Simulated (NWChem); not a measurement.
**BrCl (bromine chloride) at 3 levels**

Aim: a comparison of 3 runs (B3LYP/def2-TZVPPD, TPSS/def2-TZVPPD, BLYP/def2-TZVPPD) of BrCl (bromine chloride). 

Program for the calculation: NWChem 7.3.0.

**What is known from experiment.**

The values below refer to the gaseous diatomic molecule and come from reference works.

Microwave spectroscopy gives an equilibrium bond length r_e of 2.136091 ± 0.000021 Å [4]. Other compiled bond lengths are 2.138 Å [6] and 2.14 Å, the latter resting mainly on molecular spectroscopy [5]. Because r_e refers to the minimum of the potential curve, it can be compared directly with a calculated minimum, without a vibrational correction.

The energy for dissociation into gaseous Br and Cl atoms is listed as 51.5 kcal/mol at 298 K [1]. Compiled bond energies are 51.5 kcal/mol [2] and 52.1 kcal/mol [3]. The formation enthalpy at 298 K, combined with the well-known enthalpies of the atoms, leads to slightly more than 52 kcal/mol, which favours the higher figure at that temperature. A static calculation without spin–orbit coupling should give a larger well depth. Fine structure of the separated atoms, chiefly bromine, lowers the measured energy by about 4 kcal/mol, and zero-point motion lowers it by a further 0.6 kcal/mol or so. Thermal enthalpy at 298 K restores about 0.7 kcal/mol.

The standard enthalpy of formation of the gas is 14.6 kJ/mol [7], also given as 3.50 kcal/mol at 298 K [8]. At 0 K it is 5.28 kcal/mol [9]. The two temperatures involve different reference states, since bromine is liquid at 298 K and crystalline at 0 K.

The electric dipole moment has a magnitude of 0.52 D [10].

The nuclear quadrupole coupling constant eQq/h of ³⁵Cl, from hyperfine structure in the microwave rotational spectrum, is −103.6 MHz [12]; a 1955 compilation gives the same magnitude [11]. This is an early value, and later microwave work puts the magnitude roughly 1 % lower. For ⁷⁹Br the magnitude is 876.8 MHz [11].

Sources

[1] a printed reference work, on bond dissociation energies of gaseous molecules
[2] a printed reference work, on lone pairs, electronegativity and diatomic bond energies
[3] a printed reference work, on bond properties of heteronuclear diatomic molecules
[4] a printed reference work, on nuclear moments and diatomic microwave bond lengths
[5] a printed reference work, on bond energies and bond lengths of simple molecules
[6] a printed reference work, on bond force constants and lengths of diatomic molecules
[7] a printed reference work, on standard thermodynamic properties of inorganic substances
[8] a printed reference work, on thermodynamic properties of gaseous interhalogen compounds
[9] a printed reference work, on thermochemical properties of bromine and cadmium compounds
[10] a printed reference work, on molecular shape, bond polarity and dipole moments
[11] a printed reference work, on nuclear quadrupole coupling in diatomic halides
[12] a printed reference work, on nuclear quadrupole coupling constants and chemical bonding

This is context; the session makes no direct comparison.

## (1) The system as given

BrCl: 2 atoms, total charge 0, spin state singlet. As SMILES, `ClBr`. The bond length is the measured one.

Bond lengths: Cl1–Br2 2.136 Å.

## (2) Energy and forces at B3LYP/def2-TZVPPD (run 1)

brcl.nw

```
start brcl
title "BrCl"
memory total 2200 mb

geometry noautosym nocenter noautoz
Cl    0.000000    0.000000    0.000000
Br    0.000000    0.000000    2.136065
end

basis spherical bse
* library def2-TZVPPD
end

dft
xc b3lyp
grid fine
convergence energy 1e-08
maxiter 100
mulliken
print low
end

task dft gradient
```

Run with:

```console
nwchem brcl.nw > brcl.out
```

Log:

```text
[...]
 d= 0,ls=0.0,diis     1  -3034.3595800776 -3.18D+03  4.66D-03  9.84D-01     3.3
[...]
 d= 0,ls=0.0,diis     8  -3034.3926221156  8.71D-09  2.50D-06  1.72D-07    17.4
         Total DFT energy =    -3034.392622115566
      One electron energy =    -4510.300686733575
           Coulomb energy =     1448.097072136200
    Exchange-Corr. energy =     -119.591105841426
 Nuclear repulsion energy =      147.402098323235
[...]
      Total Density - Mulliken Population Analysis
     ---------------------------------------------
    Atom       Charge   Shell Charges
 -----------   ------   -------------------------------------------------------
    1 Cl  17    17.08   2.01  0.43  1.52  1.18  0.81  0.01  4.19  1.67  1.12  2.74  1.30  0.02  0.00  0.01  0.05  0.01  0.00
    2 Br  35    34.92   2.00  2.01  1.16  0.78  1.11  0.92  0.02  6.00  5.92  1.33  2.57  1.01  0.01  8.95  1.02  0.04  0.06 -0.00  0.01
[...]
                         DFT ENERGY GRADIENTS
    atom               coordinates                        gradient
                 x          y          z           x          y          z
   1 Cl      0.000000   0.000000   0.000000   -0.000000  -0.000000   0.009090
   2 Br      0.000000   0.000000   4.036578    0.000000   0.000000  -0.009090
 Task  times  cpu:       29.9s     wall:       29.9s
 Total times  cpu:       29.9s     wall:       29.9s
```

Run time: 31 s. Hardware: 1 thread of Intel Xeon Platinum 8559C (Emerald Rapids), shared host; peak memory 0.13 GiB.

## (3) Energy and forces at TPSS/def2-TZVPPD (run 2)

mol.nw

```
start mol
title "BrCl"
memory 2200 mb
charge 0

geometry units angstroms noautosym nocenter noautoz
  Cl       0.000000       0.000000       0.000000
  Br       0.000000       0.000000       2.136065
end

basis spherical bse
  Cl library def2-TZVPPD
  Br library def2-TZVPPD
end

dft
  xc xtpss03 ctpss03
  grid fine
  convergence energy 1e-08
  iterations 100
  mulliken
  print low
end

task dft gradient
```

Run with:

```console
nwchem mol.nw > mol.out
```

Log:

```text
[...]
 d= 0,ls=0.0,diis     1  -3034.2454233367 -3.18D+03  4.99D-03  8.53D-01     3.3
[...]
 d= 0,ls=0.0,diis     8  -3034.2792222258 -4.80D-10  3.10D-06  3.78D-07    18.6
         Total DFT energy =    -3034.279222225751
      One electron energy =    -4509.931337170819
           Coulomb energy =     1447.704218796667
    Exchange-Corr. energy =     -119.454202174834
 Nuclear repulsion energy =      147.402098323235
[...]
      Total Density - Mulliken Population Analysis
     ---------------------------------------------
    Atom       Charge   Shell Charges
 -----------   ------   -------------------------------------------------------
    1 Cl  17    17.07   2.01  0.44  1.52  1.16  0.85 -0.00  4.18  1.67  1.10  2.79  1.26  0.02  0.00  0.01  0.05  0.01  0.00
    2 Br  35    34.93   2.00  2.01  1.16  0.77  1.09  0.97  0.02  6.00  5.92  1.31  2.65  0.94  0.01  8.94  1.02  0.06  0.07 -0.01  0.01
[...]
                         DFT ENERGY GRADIENTS
    atom               coordinates                        gradient
                 x          y          z           x          y          z
   1 Cl      0.000000   0.000000   0.000000   -0.000000  -0.000000   0.007505
   2 Br      0.000000   0.000000   4.036578    0.000000   0.000000  -0.007505
 Task  times  cpu:       31.8s     wall:       31.8s
 Total times  cpu:       31.8s     wall:       31.8s
```

Wall time 32 s (1 thread of Intel Xeon Platinum 8559C (Emerald Rapids), shared host); peak memory 0.13 GiB.

## (4) Energy and forces at BLYP/def2-TZVPPD (run 3)

brcl.xyz

```xyz
2
BrCl gradient
Cl     0.000000     0.000000     0.000000
Br     0.000000     0.000000     2.136065
```

brcl.nw

```
start brcl
title "BrCl gradient"
memory total 2200 mb
charge 0

geometry noautosym nocenter noautoz
  load format xyz brcl.xyz
end

basis spherical bse
  * library def2-TZVPPD
end

dft
  xc becke88 lyp
  mult 1
  grid fine
  convergence energy 1e-08
  iterations 100
  mulliken
end

task dft gradient
```

Run with:

```console
nwchem brcl.nw > brcl.out
```

Log:

```text
[...]
          Wavefunction type:  closed shell.
          No. of atoms     :     2
          No. of electrons :    52
[...]
          Charge           :     0
          Spin multiplicity:     1
[...]
          AO basis - number of functions:   108
[...]
              XC Information
              --------------
                    Becke 1988 Exchange Functional  1.000
              Lee-Yang-Parr Correlation Functional  1.000
[...]
 d= 0,ls=0.0,diis     1  -3034.3357826880 -3.18D+03  5.64D-03  1.42D+00     3.3
[...]
 d= 0,ls=0.0,diis    11  -3034.3780690201 -1.13D-10  4.82D-08  7.32D-11    23.2
         Total DFT energy =    -3034.378069020150
      One electron energy =    -4509.869170269923
           Coulomb energy =     1447.633113170756
    Exchange-Corr. energy =     -119.544110244218
 Nuclear repulsion energy =      147.402098323235
[...]
      Total Density - Mulliken Population Analysis
     ---------------------------------------------
    Atom       Charge   Shell Charges
 -----------   ------   -------------------------------------------------------
    1 Cl  17    17.07   2.01  0.43  1.52  1.19  0.80  0.01  4.19  1.66  1.14  2.72  1.30  0.03  0.00  0.01  0.05  0.01  0.00
    2 Br  35    34.93   2.00  2.01  1.16  0.78  1.13  0.91  0.03  6.00  5.92  1.36  2.52  1.03  0.01  8.94  1.02  0.06  0.06  0.00  0.01
[...]
  wavefunction    = closed shell
                         DFT ENERGY GRADIENTS
    atom               coordinates                        gradient
                 x          y          z           x          y          z
   1 Cl      0.000000   0.000000   0.000000   -0.000000  -0.000000   0.018705
   2 Br      0.000000   0.000000   4.036578    0.000000   0.000000  -0.018705
[...]
```

It took 36 s on 1 thread of Intel Xeon Platinum 8559C (Emerald Rapids), shared host; peak memory 0.13 GiB.

## (5) All runs side by side

```
run              level   energy (Eh)  largest force (eV/Å)  wall time
  1  B3LYP/def2-TZVPPD  -3034.392622                 0.467       31 s
  2   TPSS/def2-TZVPPD  -3034.279222                 0.386       32 s
  3   BLYP/def2-TZVPPD  -3034.378069                 0.962       36 s
```

## (6) Results

```
                       quantity           value
            run 3: total energy  -3034.37807 Eh
           run 3: dipole moment          0.44 D
             run 3: HOMO energy        -6.91 eV
             run 3: LUMO energy        -4.30 eV
           run 3: HOMO–LUMO gap         2.61 eV
run 3: largest force on an atom      0.962 eV/Å
```

Totals of different functionals can't be ranked against each other. All runs together took 99 s, the longest 36 s.
